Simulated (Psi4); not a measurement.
**AsH3 (arsine) at PBE/cc-pVTZ (Coulomb fitting set, sweep point 1)**

What is the vertical singlet–triplet gap of AsH3 (arsine) at PBE/cc-pVTZ (Coulomb fitting set, sweep point 1)? 

The results are computed with Psi4 1.11.

2 further runs of the same task are left out: 2 for a known fault of the program.

**Experimental background.**

The values below, all compiled in reference works, refer to gaseous AsH₃ unless AsD₃ is named. The equilibrium As–H distance from microwave and infrared spectroscopy is 1.511 Å, with an equilibrium H–As–H angle of 92.1° [7]; this geometry is the direct counterpart of an optimised structure. Other compiled distances are 152 pm [6] and 1.5192 ± 0.002 Å, the latter being the lower end of a reported range [5]. Other values for the angle are 91.8° [8] and 91.6° [9]. A rotational constant of 3.723 cm⁻¹ is also listed [15], but it is an old value and lies below the usual B₀, near 3.75 cm⁻¹. The dipole moment is given as 0.22 D [13], which agrees with the usual value, and as 0.20 D [14], which is slightly low. The ⁷⁵As quadrupole coupling constant e²Qq is −160.1 ± 0.4 MHz in AsH₃ and −165.9 ± 0.4 MHz in AsD₃ [13]. Both are old values, and later work on AsH₃ gives a magnitude larger by roughly 2 to 3 MHz, well outside the quoted uncertainty.

The fundamentals of AsH₃ are listed as ν₁ = 2116, ν₂ = 905, ν₃ = 2123 and ν₄ = 1003 cm⁻¹ [13]. A second set, from infrared and Raman spectra of the gas, has ν₁ = 2122, ν₂ = 906 and ν₄ = 1005 cm⁻¹ [12]. For ν₁ the lower value is the closer to modern work, while both values of ν₄ are a few cm⁻¹ too high. For AsD₃ the fundamentals are ν₁ = 1523, ν₂ = 660, ν₃ = 1529 and ν₄ = 714 cm⁻¹ [13]. Anharmonicity matters most for the stretches: harmonic frequencies should lie above the observed ones by roughly 90 cm⁻¹ in AsH₃ and by about half as much in AsD₃. Ultraviolet photoelectron spectroscopy gives two sets of energies for ionisation from the 2a₁ orbital, which leaves the ion in its ²A₁ state. The adiabatic values are 9.89 ± 0.01 and 10.06 ± 0.03 eV, and the vertical ones 10.51 ± 0.01 and 10.58 ± 0.02 eV [11]. The adiabatic pair thus differs by 0.17 eV, far more than the stated uncertainties. For the ²E ion state the adiabatic and vertical energies are 11.9 ± 0.1 and 12.9 ± 0.1 eV [11]. The ultraviolet absorption of the neutral molecule has a maximum at 183 nm [10]. The enthalpy of formation from the elements at 298 K is 15.88 kcal/mol [1], also given as 15.9 kcal/mol [2]; at 0 K it is 17.70 kcal/mol [3]. The standard molar entropy at 298.15 K is 222.78 J/(mol K) [4]. The dissociation energy of the H₂As–H bond is listed as 319.2 kJ/mol [10], which is best read as a bond enthalpy near room temperature. A static well depth would be higher by roughly 20 kJ/mol, mainly because zero-point energy is lost when the bond breaks.

Sources

[1] a printed reference work, on standard thermochemical properties of inorganic compounds
[2] a printed reference work, on standard thermodynamic properties of elements and inorganic compounds
[3] a printed reference work, on standard thermochemical data for arsenic and barium compounds
[4] a printed reference work, on thermodynamic functions of common elements and compounds
[5] a printed reference work, on bonding and structure of organoarsenic and organoantimony compounds
[6] a printed reference work, on bonding and hybridisation in main-group hydrides
[7] a printed reference work, on gas-phase structures of small inorganic molecules
[8] a printed reference work, on bond lengths and angles of gas-phase molecules
[9] a printed reference work, on XH stretching frequencies of simple hydrides
[10] a printed reference work, on structure and properties of AH3 type molecules
[11] a printed reference work, on ultraviolet photoelectron ionization energies of small molecules
[12] a printed reference work, on spectroscopy and analysis of organoarsenic and related compounds
[13] a printed reference work, on properties of arsenic, antimony and bismuth trihydrides
[14] a printed reference work, on dipole moments and liquid properties of inorganic substances
[15] a printed reference work, on rotational constants and geometries of four-atomic molecules

This is context; the session makes no direct comparison.

### Step 1. The structure to begin with

AsH3: 4 atoms, total charge 0, spin state singlet. SMILES: `[AsH3]`. Geometry: relaxed at PBE0-D4/def2-TZVP.

Bond lengths: As1–H2 1.522 Å, As1–H3 1.522 Å, As1–H4 1.522 Å. Angles: H2–As1–H3 92.0°, H2–As1–H4 92.0°, H3–As1–H4 92.0°.

### Step 2. A single-point energy at PBE/cc-pVTZ (Coulomb fitting set, sweep point 1)

Input file input.in:

```
memory 1600 MB

molecule system {
  0 1
  As    -0.215800     0.487600    -0.346000
  H      0.349900     0.630300     1.059400
  H     -1.068000    -0.705500     0.061100
  H      0.933900    -0.412500    -0.774500
  symmetry c1
}

set globals {
  basis                cc-pVTZ
  reference            rks
  puream               true
  scf_type             df
  dft_radial_points    99
  dft_spherical_points 590
  df_basis_scf         def2-universal-jfit
}

energy("pbe")
```

Command:

```sh
$ psi4 input.in input.out -n 1
```

input.out, shortened:

```text
[...]
  Running in c1 symmetry.
[...]
  Nuclear repulsion =   35.153177936618192
[...]
  Multiplicity = 1
[...]
  Nalpha       = 18
  Nbeta        = 18
[...]
    Number of basis functions: 85
[...]
   @DF-RKS iter   1: -2236.20705977020270   -1.78235e+00   2.54021e-02 DIIS/ADIIS
[...]
   @DF-RKS iter   8: -2237.35832665148655   -3.40242e-09   7.20216e-08 DIIS
[...]
    Orbital Energies [Eh]
    ---------------------
    Doubly Occupied:
       1A   -424.123010     2A    -53.205567     3A    -47.587229
       4A    -47.587229     5A    -47.587087     6A     -6.732968
       7A     -4.835402     8A     -4.835402     9A     -4.831408
      10A     -1.510157    11A     -1.510157    12A     -1.507181
      13A     -1.507180    14A     -1.505414    15A     -0.581321
      16A     -0.329663    17A     -0.329660    18A     -0.246944
[...]
  @DF-RKS Final Energy: -2237.35832665148655
   => Energetics <=
    Nuclear Repulsion Energy =             35.1531779366181922
    One-Electron Energy =               -3185.7831792250685794
    Two-Electron Energy =                 997.0306905248191924
    DFT Exchange-Correlation Energy =     -83.7590158878553837
    Empirical Dispersion Energy =           0.0000000000000000
    VV10 Nonlocal Energy =                  0.0000000000000000
    Total Energy =                      -2237.3583266514865500
[...]
 Multipole Moments:
 ------------------------------------------------------------------------------------
     Multipole            Electronic (a.u.)      Nuclear  (a.u.)        Total (a.u.)
 ------------------------------------------------------------------------------------
 L = 1.  Multiply by 2.5417464519 to convert [e a0] to [Debye]
 Dipole X            :         -0.8253049            0.8719188            0.0466138
 Dipole Y            :          1.8648293           -1.9702011           -0.1053718
 Dipole Z            :         -1.3232130            1.3979791            0.0747661
 Magnitude           :                                                    0.1373537
[...]
```

Run time: 8.1 s. Hardware: 1 thread of Intel Xeon 6975P-C (Granite Rapids), shared host; peak memory 1.1 GiB.

### Step 3. The triplet

Input file ash3.inp:

```
memory 1600 MB

molecule mol {
  0 3
  As    -0.215800     0.487600    -0.346000
  H      0.349900     0.630300     1.059400
  H     -1.068000    -0.705500     0.061100
  H      0.933900    -0.412500    -0.774500
  symmetry c1
}

set globals {
  reference            uks
  puream               true
  scf_type             df
  dft_radial_points    99
  dft_spherical_points 590
  df_basis_scf         def2-universal-jfit
  maxiter              150
}

energy("pbe/cc-pVTZ")
```

Command:

```sh
$ psi4 -i ash3.inp -o ash3.out -n 1
```

ash3.out, shortened:

```text
[...]
  Running in c1 symmetry.
[...]
  Nuclear repulsion =   35.153177936618192
[...]
  Multiplicity = 3
[...]
  Nalpha       = 19
  Nbeta        = 17
[...]
    Number of basis functions: 85
[...]
   @DF-UKS iter   1: -2236.11071563133100   -1.68600e+00   2.44685e-02 ADIIS/DIIS
[...]
   @DF-UKS iter  14: -2237.14299157851565   -2.55549e-07   4.95745e-07 DIIS
[...]
   @S^2 Observed:                2.004321971E+00
[...]
    Orbital Energies [Eh]
    ---------------------
    Alpha Occupied:
       1A   -424.172246     2A    -53.251894     3A    -47.634786
       4A    -47.633480     5A    -47.633313     6A     -6.781979
       7A     -4.888402     8A     -4.883163     9A     -4.878361
      10A     -1.561899    11A     -1.561390    12A     -1.558597
      13A     -1.553198    14A     -1.552717    15A     -0.621171
      16A     -0.358888    17A     -0.354887    18A     -0.316197
      19A     -0.053298
    Alpha Virtual:
      20A     -0.045209    21A     -0.013966    22A      0.138105
      23A      0.138391    24A      0.144053    25A      0.170827
[...]
  @DF-UKS Final Energy: -2237.14299157851565
   => Energetics <=
    Nuclear Repulsion Energy =             35.1531779366181922
    One-Electron Energy =               -3184.0576713983668924
    Two-Electron Energy =                 995.5132423560261259
    DFT Exchange-Correlation Energy =     -83.7517404727933581
    Empirical Dispersion Energy =           0.0000000000000000
    VV10 Nonlocal Energy =                  0.0000000000000000
    Total Energy =                      -2237.1429915785156481
[...]
 Multipole Moments:
 ------------------------------------------------------------------------------------
     Multipole            Electronic (a.u.)      Nuclear  (a.u.)        Total (a.u.)
 ------------------------------------------------------------------------------------
 L = 1.  Multiply by 2.5417464519 to convert [e a0] to [Debye]
 Dipole X            :         -0.9108369            0.8719188           -0.0389182
 Dipole Y            :          1.9696270           -1.9702011           -0.0005741
 Dipole Z            :         -1.4099813            1.3979791           -0.0120021
 Magnitude           :                                                    0.0407309
[...]
```

It took 13 s on 1 thread of Intel Xeon 6975P-C (Granite Rapids), shared host; peak memory 1.1 GiB.

### Step 4. What came out

Level: PBE/cc-pVTZ (Coulomb fitting set, sweep point 1).

| quantity | value |
| --- | --- |
| singlet: total energy | -2237.35833 Eh |
| singlet: dipole moment | 0.35 D |
| singlet: HOMO energy | -6.72 eV |
| singlet: LUMO energy | -0.28 eV |
| singlet: HOMO–LUMO gap | 6.44 eV |
| triplet: total energy | -2237.14299 Eh |
| triplet: dipole moment | 0.10 D |
| triplet: HOMO energy (highest over α and β) | -1.45 eV |
| triplet: ⟨S²⟩ | 2.004 |
| vertical energy of the triplet above the singlet | 5.860 eV |

What this shows: At this shape the triplet lies 5.86 eV (135 kcal/mol) above the singlet.
